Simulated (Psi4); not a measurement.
# HSE06/aug-cc-pVDZ run of C2H2O2 (glyoxal)

Aim: the energy change on altering one bond length of C2H2O2 (glyoxal) at HSE06/aug-cc-pVDZ, from 2 runs. 

The calculation is run with Psi4 1.11.

1 further run of the same task is left out (set aside as unsound or not needed).

**Experimental background.**

The structural and thermochemical values given here for gaseous glyoxal are compiled in reference works.

Electron diffraction combined with ultraviolet spectroscopic data gives $r_g$ bond lengths of $1.526 \pm 0.003$ Å for C–C, $1.212 \pm 0.002$ Å for C=O and $1.132 \pm 0.008$ Å for C–H [1]. The accompanying angles are $121.2 \pm 0.2^\circ$ for C–C=O and $112.2 \pm 1.7^\circ$ for H–C–C [1].

Ultraviolet spectroscopy gives a C–H length $r_0$ of $1.109 \pm 0.008$ Å in the ground state $X\,^1A_g$ and $1.115 \pm 0.01$ Å in the excited state $A\,^1A_u$ [1]. The two states thus agree within their uncertainties. The ground-state $r_0$ is 0.023 Å shorter than $r_g$, and the different definitions probably account for much of this: $r_g$ is a thermal average of the internuclear distance, whereas $r_0$ is an effective length derived from ground-state rotational constants. Anharmonic stretching makes the C–H $r_g$ longer than the equilibrium distance by roughly 0.02 Å.

The standard enthalpy of formation of the gas from the elements is $-212$ kJ/mol [2]. A comparison with electronic energies requires thermal terms and the zero-point energy, which is roughly 90 kJ/mol for the molecule and is partly offset by that of the elements.

Sources

[1] a printed reference work, on structures of free polyatomic molecules
[2] a printed reference work, on standard thermodynamic properties of inorganic and organic substances

The runs below aren't set against these values.

**1. The molecule**

C2H2O2: 6 atoms, total charge 0, spin state singlet. As SMILES, `O=CC=O`. The coordinates come from a PBE0-D4/def2-TZVP relaxation. This is one conformer, not always the lowest.

Bond lengths: O1–C2 1.197 Å, C2–C3 1.519 Å, C3–O4 1.197 Å, C2–H5 1.108 Å, C3–H6 1.108 Å. Angles: O1–C2–C3 121.5°, C2–C3–O4 121.5°, O1–C2–H5 123.7°, C3–C2–H5 114.8°, C2–C3–H6 114.8°, O4–C3–H6 123.7°.

**2. Energy and forces at HSE06/aug-cc-pVDZ**

job.dat

```
memory 1600 MB

molecule mol {
  O      2.15234136    -0.55654324    -2.37292909
  C      0.98870471     0.62391198    -0.83259443
  C     -0.98908265    -0.62381749     0.83221649
  O     -2.14856191     0.55546610     2.37657627
  H      1.25045067     2.67458608    -0.49947351
  H     -1.25383328    -2.67362232     0.49618539
  units au
  symmetry c1
}

set {
  basis                aug-cc-pVDZ
  puream               true
  e_convergence        1e-09
  d_convergence        1e-08
  scf_type             pk
  dft_radial_points    99
  dft_spherical_points 590
}

e, wfn = gradient("hse06", return_wfn=True)
print_variables()
```

Command:

```sh
$ psi4 -i job.dat -o job.out -n 1
```

job.out (excerpt; [...] marks lines left out):

```text
[...]
  Running in c1 symmetry.
[...]
  Nuclear repulsion =  102.357929830748134
[...]
  Multiplicity = 1
[...]
  Nalpha       = 15
  Nbeta        = 15
[...]
    Number of basis functions: 110
[...]
   @RKS iter   1:  -227.46308844708273   -4.57540e-01   5.46538e-03 ADIIS/DIIS
[...]
   @RKS iter  11:  -227.62298507432371   -9.09495e-13   1.29733e-09 DIIS
[...]
    Orbital Energies [Eh]
    ---------------------
    Doubly Occupied:
       1A    -19.257864     2A    -19.257859     3A    -10.341469
       4A    -10.341244     5A     -1.121697     6A     -1.108090
       7A     -0.724025     8A     -0.611337     9A     -0.512788
      10A     -0.506019    11A     -0.469952    12A     -0.461824
      13A     -0.409322    14A     -0.338833    15A     -0.274087
[...]
  @RKS Final Energy:  -227.62298507432371
   => Energetics <=
    Nuclear Repulsion Energy =            102.3579298307481338
    One-Electron Energy =                -512.5967020558816785
    Two-Electron Energy =                 204.6740219676915444
    DFT Exchange-Correlation Energy =     -22.0582348168817219
    Empirical Dispersion Energy =           0.0000000000000000
    VV10 Nonlocal Energy =                  0.0000000000000000
    Total Energy =                       -227.6229850743237080
[...]
 Multipole Moments:
 ------------------------------------------------------------------------------------
     Multipole            Electronic (a.u.)      Nuclear  (a.u.)        Total (a.u.)
 ------------------------------------------------------------------------------------
 L = 1.  Multiply by 2.5417464519 to convert [e a0] to [Debye]
 Dipole X            :          0.0009556           -0.0025712           -0.0016156
 Dipole Y            :         -0.0002829            0.0007354            0.0004525
 Dipole Z            :          0.0009297           -0.0024899           -0.0015602
 Magnitude           :                                                    0.0022911
[...]
  -Total Gradient:
     Atom            X                  Y                   Z
    ------   -----------------  -----------------  -----------------
       1       -0.006785947416     0.006828581909     0.008980518115
       2        0.006206158923    -0.004231304203    -0.007610505544
       3       -0.006192144819     0.004224145249     0.007627467696
       4        0.006777175868    -0.006825690134    -0.008991794279
       5       -0.000684317181    -0.003732423147    -0.000405058553
       6        0.000678947614     0.003736725626     0.000399248513
[...]
```

Wall time 2.3 min (1 thread of Intel Xeon Platinum 8259CL at 2.50GHz (Skylake/Cascade Lake), shared host); peak memory 0.69 GiB.

**3. The distorted shape: the energy at HSE06/aug-cc-pVDZ**

c2h2o2.dat

```
memory 1600 mb

molecule {
  0 1
  O      0.972757    -1.596726    -1.467238
  C      0.356987    -0.972056    -0.652128
  C     -0.689613    -1.632326     0.228852
  O     -1.303183    -1.008276     1.046092
  H      0.661710     1.415330    -0.264310
  H     -0.829713    -2.717036     0.051032
  symmetry c1
}

set {
  basis                aug-cc-pVDZ
  puream               true
  e_convergence        1e-09
  d_convergence        1e-08
  scf_type             pk
  dft_radial_points    99
  dft_spherical_points 590
}

energy("hse06")
```

Command:

```sh
$ psi4 c2h2o2.dat c2h2o2.out -n 1
```

c2h2o2.out (excerpt; [...] marks lines left out):

```text
[...]
  Running in c1 symmetry.
[...]
  Nuclear repulsion =   99.108714759785570
[...]
  Multiplicity = 1
[...]
  Nalpha       = 15
  Nbeta        = 15
[...]
    Number of basis functions: 110
[...]
   @RKS iter   1:  -227.12544948477856   -3.33834e-01   6.41859e-03 ADIIS/DIIS
[...]
   @RKS iter  13:  -227.46728559749081   -8.27640e-11   5.81355e-09 DIIS
[...]
    Orbital Energies [Eh]
    ---------------------
    Doubly Occupied:
       1A    -19.311809     2A    -19.283555     3A    -10.389400
       4A    -10.378172     5A     -1.155212     6A     -1.135059
       7A     -0.743970     8A     -0.598222     9A     -0.540594
      10A     -0.513722    11A     -0.487279    12A     -0.442797
      13A     -0.436506    14A     -0.337496    15A     -0.246338
[...]
  @RKS Final Energy:  -227.46728559749081
   => Energetics <=
    Nuclear Repulsion Energy =             99.1087147597855704
    One-Electron Energy =                -505.3813144140520421
    Two-Electron Energy =                 200.6870137143258148
    DFT Exchange-Correlation Energy =     -21.8816996575501754
    Empirical Dispersion Energy =           0.0000000000000000
    VV10 Nonlocal Energy =                  0.0000000000000000
    Total Energy =                       -227.4672855974908146
[...]
 Multipole Moments:
 ------------------------------------------------------------------------------------
     Multipole            Electronic (a.u.)      Nuclear  (a.u.)        Total (a.u.)
 ------------------------------------------------------------------------------------
 L = 1.  Multiply by 2.5417464519 to convert [e a0] to [Debye]
 Dipole X            :         -0.3591947            0.1478060           -0.2113886
 Dipole Y            :         -2.1423016            1.1788842           -0.9634174
 Dipole Z            :         -0.2574968            0.1888940           -0.0686028
 Magnitude           :                                                    0.9887187
[...]
```

Run time: 100 s. Hardware: 1 thread of Intel Xeon Platinum 8259CL at 2.50GHz (Skylake/Cascade Lake), shared host; peak memory 0.69 GiB.

**4. What came out**

At HSE06/aug-cc-pVDZ:

| quantity | value |
| --- | --- |
| first shape: total energy | -227.62299 Eh |
| first shape: dipole moment | 0.01 D |
| first shape: HOMO energy | -7.46 eV |
| first shape: LUMO energy | -3.57 eV |
| first shape: HOMO–LUMO gap | 3.89 eV |
| first shape: largest force on an atom | 0.677 eV/Å |
| distorted shape: total energy | -227.46729 Eh |
| distorted shape: dipole moment | 2.51 D |
| distorted shape: HOMO energy | -6.70 eV |
| distorted shape: LUMO energy | -4.17 eV |
| distorted shape: HOMO–LUMO gap | 2.53 eV |
| energy change with the C2–H5 bond stretched from 1.108 to 2.438 Å | 4.237 eV |

What this shows: One bond (distorted shape) is far stretched, which a spin-restricted single reference describes badly; a broken-symmetry solution may lie lower. With the C2–H5 bond stretched from 1.108 to 2.438 Å the energy rises by 4.24 eV (98 kcal/mol). The first shape isn't relaxed at this level, so the change isn't measured from a minimum. A restricted reference can't describe the breaking bond well at this length. The largest force (first shape) is 0.68 eV/Å: the shape isn't a stationary point for this species at this level.
